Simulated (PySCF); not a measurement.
# triplet GeF2: levels of theory compared

Aim: a comparison of 6 runs (UB3LYP/6-31G*, U-wB97M-V/def2-TZVPP, U-wB97X/def2-TZVPP, UBHLYP/def2-TZVPP, UBLYP/def2-TZVPP, UPBE/def2-TZVPP) of triplet GeF2. The job is set up through a Python script.

Program for the calculation: PySCF 2.14.0.

3 further runs of the same task are left out: 3 set aside as unsound or not needed.

**What is known from experiment.**

Gas-phase and matrix data for the germanium difluoride molecule, GeF₂

All values here are compiled in reference works and describe the single GeF₂ molecule, not the solid difluoride. The structure is the best established part. Microwave spectroscopy of the gas gives an equilibrium Ge–F bond length of 1.7321 Å [3] and an equilibrium F–Ge–F angle of 97.17° [3] or 97.15° [4]. Being equilibrium parameters, they can be set directly beside a computed energy minimum. The electric dipole moment of the gas-phase molecule is 2.61 D [2].

The electronic origin T₀₀ of the lowest-lying ³B₁ state, measured from the ¹A₁ ground state by electronic spectroscopy of the gas, is 30582.7 cm⁻¹ [5]. It connects the vibrational ground levels of the two states and is neither a vertical excitation energy nor a difference between potential minima.

For the molecule held in a matrix, two sets of stretching wavenumbers are compiled. One places the symmetric stretch ν₁ at 692 cm⁻¹ and the antisymmetric stretch ν₃ at 663 cm⁻¹ [6]; the other has 685 and 655 cm⁻¹ [7]. The sets differ by 7 to 8 cm⁻¹, but in both the symmetric stretch is the higher of the two. The bend ν₂ is given as 263 cm⁻¹ [7], a value that may come from gas-phase work rather than from a matrix. Anharmonicity lowers the observed stretching fundamentals by roughly 1% relative to computed harmonic wavenumbers.

The enthalpy of formation of the gas from the elements at 298 K is −574 ± 20 kJ/mol [1]. An uncertainty of that size, about 0.2 eV per molecule, allows only a coarse check on computed energies.

Sources

[1] a printed reference work, on enthalpies of formation of free radicals
[2] a printed reference work, on electric dipole moments of small molecules
[3] a printed reference work, on gas-phase molecular structures, bond lengths and angles
[4] a printed reference work, on gas-phase structures of small inorganic molecules
[5] a printed reference work, on spectroscopy of triatomic heavy carbene analogs
[6] a printed reference work, on vibrational frequencies of triatomic metal halide molecules
[7] a printed reference work, on vibrational frequencies of triatomic metal halides

The runs below aren't set against these values.

## 1. Starting point

GeF2: 3 atoms, total charge 0, spin state triplet. SMILES of the parent species: `[F][Ge][F]`. Geometry: relaxed at PBE0-D4/def2-TZVP. That shape belongs to the parent species and isn't relaxed for this state.

Bond lengths: F1–Ge2 1.745 Å, Ge2–F3 1.745 Å. Angles: F1–Ge2–F3 97.2°.

## 2. A single-point energy at UB3LYP/6-31G(d) (spherical functions) (run 1)

File input.py:

```python
from pyscf import gto, dft

molecule = gto.M(
    atom='F -0.675900 -1.101800 -0.497500; Ge 0.637500 -0.295200 0.320200; F 0.027600 1.332100 0.164100',
    basis='6-31g*',
    verbose=4,
    charge=0,
    max_memory=1860,
    spin=2,
)

mf = dft.UKS(molecule)
mf.xc = 'b3lyp'
mf.grids.level = 5
mf.conv_tol = 1e-10
mf.kernel()
if not mf.converged:
    mf = mf.newton().run(mf.mo_coeff, mf.mo_occ)

e_tot = mf.e_tot
print('E = %.10f Eh' % e_tot)
```

Launch:

```
$ OMP_NUM_THREADS=1 python input.py
```

The program printed:

```text
PySCF version 2.14.0

[INPUT] num. atoms = 3
[INPUT] num. electrons = 50
[INPUT] charge = 0
[INPUT] spin (= nelec alpha-beta = 2S) = 2
[INPUT] symmetry False subgroup None
[INPUT] Mole.unit = angstrom
[INPUT] Symbol           X                Y                Z      unit          X                Y                Z       unit  Magmom
[INPUT]  1 F     -0.675900000000  -1.101800000000  -0.497500000000 AA   -1.277265887594  -2.082100244046  -0.940138746971 Bohr   0.0
[INPUT]  2 Ge     0.637500000000  -0.295200000000   0.320200000000 AA    1.204700404410  -0.557847151972   0.605090305086 Bohr   0.0
[INPUT]  3 F      0.027600000000   1.332100000000   0.164100000000 AA    0.052156441038   2.517304170533   0.310104057041 Bohr   0.0

[... 41 lines left out ...]
[... the frontier-level lines of each cycle are left out ...]
[... 11 lines left out ...]
[... 11 lines left out ...]
[... 11 lines left out ...]
[... 11 lines left out ...]
[... 5 lines left out ...]

cycle= 10 E= -2276.37375994  delta_E= -2.91e-09  |g|= 1.17e-05  |ddm|= 0.000119


cycle= 11 E= -2276.37375994016  delta_E= -1.59e-10  |g|= 2.05e-06  |ddm|= 3.14e-05


cycle= 12 E= -2276.37375994016  delta_E=    0  |g|= 5.62e-07  |ddm|= 2.99e-06


Extra cycle  E= -2276.37375994016  delta_E=    0  |g|= 8.63e-07  |ddm|= 1.6e-06
converged SCF energy = -2276.37375994016  <S^2> = 2.0030771  2S+1 = 3.0020507
E = -2276.3737599402 Eh
```

Wall time 13 s (1 thread of Arm Neoverse V1, shared host); peak memory 0.33 GiB.

## 3. The energy at U-wB97M-V/def2-TZVPP (run 2)

File start.xyz:

```xyz
3

F     -0.675900    -1.101800    -0.497500
Ge     0.637500    -0.295200     0.320200
F      0.027600     1.332100     0.164100
```

File calc.py:

```python
from pyscf import gto, dft

system = gto.M(
    atom='start.xyz',
    verbose=3,
    spin=2,
    max_memory=1860,
    basis='def2-tzvpp',
)

mf = dft.UKS(system, xc='wb97m-v')
mf.grids.level = 5
mf.nlcgrids.level = 1
mf.conv_tol = 1e-10
mf.kernel()
if not mf.converged:
    mf = mf.newton().run(mf.mo_coeff, mf.mo_occ)

energy = mf.e_tot
print('Final energy', energy)
```

Launch:

```
$ OMP_NUM_THREADS=1 python calc.py
```

The program printed:

```text
WARN: HOMO -0.0554849461905533 >= LUMO -0.331146226230246

converged SCF energy = -2276.56583456052  <S^2> = 2.0035786  2S+1 = 3.0023848
Final energy -2276.565834560518
```

Wall time 1.8 min (1 thread of Arm Neoverse V1, shared host); peak memory 0.63 GiB.

Runs 3 to 4 aren't shown in full; the table further down has their settings and results.

## 4. The energy at UBLYP/def2-TZVPP (run 5)

File run.py:

```python
from pyscf import gto, dft

system = gto.M(
    atom='''
F       -0.675900      -1.101800      -0.497500
Ge       0.637500      -0.295200       0.320200
F        0.027600       1.332100       0.164100
''',
    spin=2,
    basis='def2-tzvpp',
    charge=0,
    max_memory=1860,
    verbose=4,
)

calc0 = dft.UKS(system)
calc0.xc = 'blyp'
calc0.grids.level = 5
calc0.conv_tol = 1e-10
calc0.kernel()
if not calc0.converged:
    calc0 = calc0.newton().run(calc0.mo_coeff, calc0.mo_occ)

e_final = calc0.e_tot
print('E = %.10f Eh' % e_final)
```

Launch:

```
$ OMP_NUM_THREADS=1 python run.py
```

The program printed:

```text
PySCF version 2.14.0

[INPUT] num. atoms = 3
[INPUT] num. electrons = 50
[INPUT] charge = 0
[INPUT] spin (= nelec alpha-beta = 2S) = 2
[INPUT] symmetry False subgroup None
[INPUT] Mole.unit = angstrom
[INPUT] Symbol           X                Y                Z      unit          X                Y                Z       unit  Magmom
[INPUT]  1 F     -0.675900000000  -1.101800000000  -0.497500000000 AA   -1.277265887594  -2.082100244046  -0.940138746971 Bohr   0.0
[INPUT]  2 Ge     0.637500000000  -0.295200000000   0.320200000000 AA    1.204700404410  -0.557847151972   0.605090305086 Bohr   0.0
[INPUT]  3 F      0.027600000000   1.332100000000   0.164100000000 AA    0.052156441038   2.517304170533   0.310104057041 Bohr   0.0

[... 43 lines left out ...]
[... the frontier-level lines of each cycle are left out ...]
[... 11 lines left out ...]
[... 11 lines left out ...]
[... 11 lines left out ...]
[... 11 lines left out ...]
[... 5 lines left out ...]

cycle= 10 E= -2276.78020040096  delta_E= -4.76e-09  |g|= 1.99e-05  |ddm|= 0.000121


cycle= 11 E= -2276.78020040115  delta_E= -1.87e-10  |g|= 6.04e-06  |ddm|= 3e-05


cycle= 12 E= -2276.78020040117  delta_E= -1.82e-11  |g|= 1.84e-06  |ddm|= 6.76e-06


Extra cycle  E= -2276.78020040117  delta_E= 9.09e-13  |g|= 2.79e-06  |ddm|= 4.04e-06
converged SCF energy = -2276.78020040117  <S^2> = 2.0015612  2S+1 = 3.0010406
E = -2276.7802004012 Eh
```

It took 26 s on 1 thread of Arm Neoverse V1, shared host; peak memory 0.59 GiB.

## 5. The energy at UPBE/def2-TZVPP (run 6)

File calc.py:

```python
from pyscf import gto, dft

mol = gto.Mole()
mol.atom = [
    ('F', (-0.675900, -1.101800, -0.497500)),
    ('Ge', (0.637500, -0.295200, 0.320200)),
    ('F', (0.027600, 1.332100, 0.164100)),
]
mol.charge = 0
mol.max_memory = 1860
mol.basis = 'def2-tzvpp'
mol.verbose = 3
mol.spin = 2
mol.build()

calc0 = dft.UKS(mol)
calc0.xc = 'pbe'
calc0.conv_tol = 1e-10
calc0.grids.level = 5
calc0.kernel()
if not calc0.converged:
    calc0 = calc0.newton().run(calc0.mo_coeff, calc0.mo_occ)

e_tot = calc0.e_tot
print(f'total energy: {e_tot:.8f} hartree')
```

Launch:

```
$ OMP_NUM_THREADS=1 python calc.py
```

The program printed:

```text
WARN: HOMO -0.101476435749383 >= LUMO -0.283074853665092

WARN: HOMO -0.145220522861402 >= LUMO -0.176478341537011

WARN: HOMO -0.151348645646813 >= LUMO -0.277598396400336

WARN: HOMO -0.152607978374199 >= LUMO -0.267189933794

WARN: HOMO -0.158625771636139 >= LUMO -0.273513159779441

WARN: HOMO -0.155077876021508 >= LUMO -0.268896001527054

WARN: HOMO -0.155710326354587 >= LUMO -0.269311561845825

WARN: HOMO -0.155738239925896 >= LUMO -0.269313993199404

WARN: HOMO -0.155748783841915 >= LUMO -0.269294582633904

WARN: HOMO -0.15573106151988 >= LUMO -0.269279666850693

WARN: HOMO -0.155734545533015 >= LUMO -0.269284261652381

WARN: HOMO -0.155733485657763 >= LUMO -0.269283778007818

WARN: HOMO -0.15573356615397 >= LUMO -0.26928395089017

converged SCF energy = -2276.23059780039  <S^2> = 2.0017269  2S+1 = 3.0011511
total energy: -2276.23059780 hartree
```

Run time: 26 s. Hardware: 1 thread of Arm Neoverse V1, shared host; peak memory 0.59 GiB.

## 6. All runs side by side

| run | level | nlc grid | energy (Eh) | dipole moment (D) | HOMO energy (eV) | ⟨S²⟩ | wall time |
| --- | --- | --- | --- | --- | --- | --- | --- |
| 1 | UB3LYP/6-31G* (spherical functions) | – | -2276.373760 | 2.44 | -4.84 | 2.003 | 13 s |
| 2 | U-wB97M-V/def2-TZVPP | 1 | -2276.565835 | 2.68 | -7.37 | 2.004 | 1.8 min |
| 3 | U-wB97X/def2-TZVPP | – | -2276.714131 | 2.54 | -7.55 | 2.005 | 46 s |
| 4 | UBHLYP/def2-TZVPP | – | -2276.633895 | 2.95 | -6.50 | 2.006 | 29 s |
| 5 | UBLYP/def2-TZVPP | – | -2276.780200 | 2.23 | -3.98 | 2.002 | 26 s |
| 6 | UPBE/def2-TZVPP | – | -2276.230598 | 2.23 | -4.24 | 2.002 | 26 s |

## 7. Outcome

| quantity | value |
| --- | --- |
| run 6: total energy | -2276.23060 Eh |
| run 6: dipole moment | 2.23 D |
| run 6: HOMO energy (highest over α and β) | -4.24 eV |
| run 6: ⟨S²⟩ | 2.002 |

The dipole moment (its size) runs from 2.23 D (UPBE/def2-TZVPP) to 2.95 D (UBHLYP/def2-TZVPP). Totals of different functionals can't be ranked against each other. All runs together took 4.1 min, the longest 1.8 min.
